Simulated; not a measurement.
**UB3LYP/6-31G run of quartet AlO**

Aim: the energy of quartet AlO. 

The calculation is run with an electronic-structure code.

48 further runs of the same task are left out: 2 that didn't finish, 46 set aside as unsound or not needed.

**Experimental background.**

Q: How long is the bond?
A: A compiled value for the doublet Σ ground state is 1.6176 Å [4].

Q: What is known of its rotation and vibration?
A: For ²⁷Al¹⁶O in its ²Σ⁺ ground state, the compiled equilibrium rotational constant B_e is 0.6413856 cm⁻¹ [5]. The harmonic wavenumber ω_e is given as 979.49 cm⁻¹ [5] and 979.2 cm⁻¹ [1]. Both are harmonic constants, to be set beside a harmonic calculation; anharmonicity puts the observed fundamental lower by roughly 14 cm⁻¹.

Q: How strong is the bond?
A: Compiled spectroscopic data give D₀ = 4.23 × 10⁴ cm⁻¹, counted from the ground vibrational state [1]; this is about 5.2 eV. Two older compiled values lie on either side, at 106 kcal/mol (about 4.6 eV) [2] and 5.98 eV [3]. The first is preferred, since later determinations fall near 5.3 eV and the older two miss them widely.

Q: What separates D₀ from a calculated well depth?
A: Zero-point energy makes the well depth larger than D₀ by about 0.06 eV. A calculation without spin-orbit coupling adds roughly 0.02 eV more, because it misses the lowering of the separated atoms.

Q: What is the enthalpy of formation?
A: Compiled values for the gas are 91.2 kJ/mol [6] and 83.68 kJ/mol [7]. Both are old, and later evaluations are lower, near 67 kJ/mol.

Sources

[1] a printed reference work, on spectroscopic constants of ground-state diatomic molecules
[2] a printed reference work, on flame atomization and dissociation of metal compounds
[3] a printed reference work, on flame emission and atomic absorption spectrometry
[4] a printed reference work, on bond properties of heteronuclear diatomic molecules
[5] a printed reference work, on spectroscopic constants of diatomic molecules
[6] a printed reference work, on standard thermodynamic properties of inorganic substances
[7] a printed reference work, on thermochemical data of aluminium and boron compounds

The runs below aren't set against these values.

## 1. The structure to begin with

The species is AlO (2 atoms), meant as a quartet with charge 0. As SMILES of the parent species, `[O]=[Al]`. The shape is that of a PBE0-D4/def2-TZVP optimisation. That shape belongs to the parent species and isn't relaxed for this state.

Bond lengths: O1–Al2 1.620 Å.

## 2. A single-point energy at UB3LYP/6-31G

The input, in.yaml:

```yaml
crystal:
  periodic: [false, false, false]
  atoms:
    - symbol: O
      position_ang: [0.000000, -0.000000, -0.024920]
    - symbol: Al
      position_ang: [-0.000000, 0.000000, 1.594970]
basis:
  gaussian:
    orbitals: 6-31G
magnetization:
  spin_polarized: true
  initial_magnetization: 3
hamiltonian:
  xc: {name: B3LYP}
accuracy: high
```

Launch:

```console
$ dft run in.yaml --threads 1 --pin off --max-ram 3480MiB --events-out events.jsonl --progress --plain --runs-dir runs
```

Log:

```text
Warning: RAYON_NUM_THREADS=1 ignored (pool sized by the plan → 1); use --threads N
Functional definition: B3LYP
  name "B3LYP"
  parameter a0 = 0.2
  parameter ax = 0.72
  parameter ac = 0.81
  exchange = (1 - a0 - ax)*slater_x + ax*b88_x + a0*exact_x
  correlation = (1 - ac)*vwn_rpa_c + ac*lyp_c
414 factors; integrals over basis functions are off by at most 2.8e-9 eV
mean field evaluation 1: about -8635.6653 eV, gradient 2.2e1 eV
mean field evaluation 2: about -8624.3241 eV, gradient 5.3e1 eV
mean field evaluation 4: about -8637.7147 eV, gradient 3.5e-1 eV
mean field evaluation 8: about -8637.7356 eV, gradient 3.7e-2 eV
mean field evaluation 16: about -8637.7356 eV, gradient 2.9e-6 eV
mean field evaluation 32: about -8637.4847 eV, gradient 3.8e-1 eV
mean field -8637.73560850 eV, -317.4309287451 hartree, gradient 9.4e-9 eV, S^2 3.751956; 4 other end points of the search recorded, 0 dependent functions left out
reference -8637.73563491 eV, -317.4309297153 hartree; 12, 9 occupied and 10, 13 virtual orbitals, 414 factors
Total energy: -8637.73563491 eV, -317.4309297153 hartree
```

Wall time 2.4 s (1 thread of Intel Xeon Platinum 8488C (Sapphire Rapids), shared host); peak memory 0.13 GiB.

## 3. Results

Level: UB3LYP/6-31G.

```
    quantity          value
total energy  -317.43093 Eh
        ⟨S²⟩          3.752
```
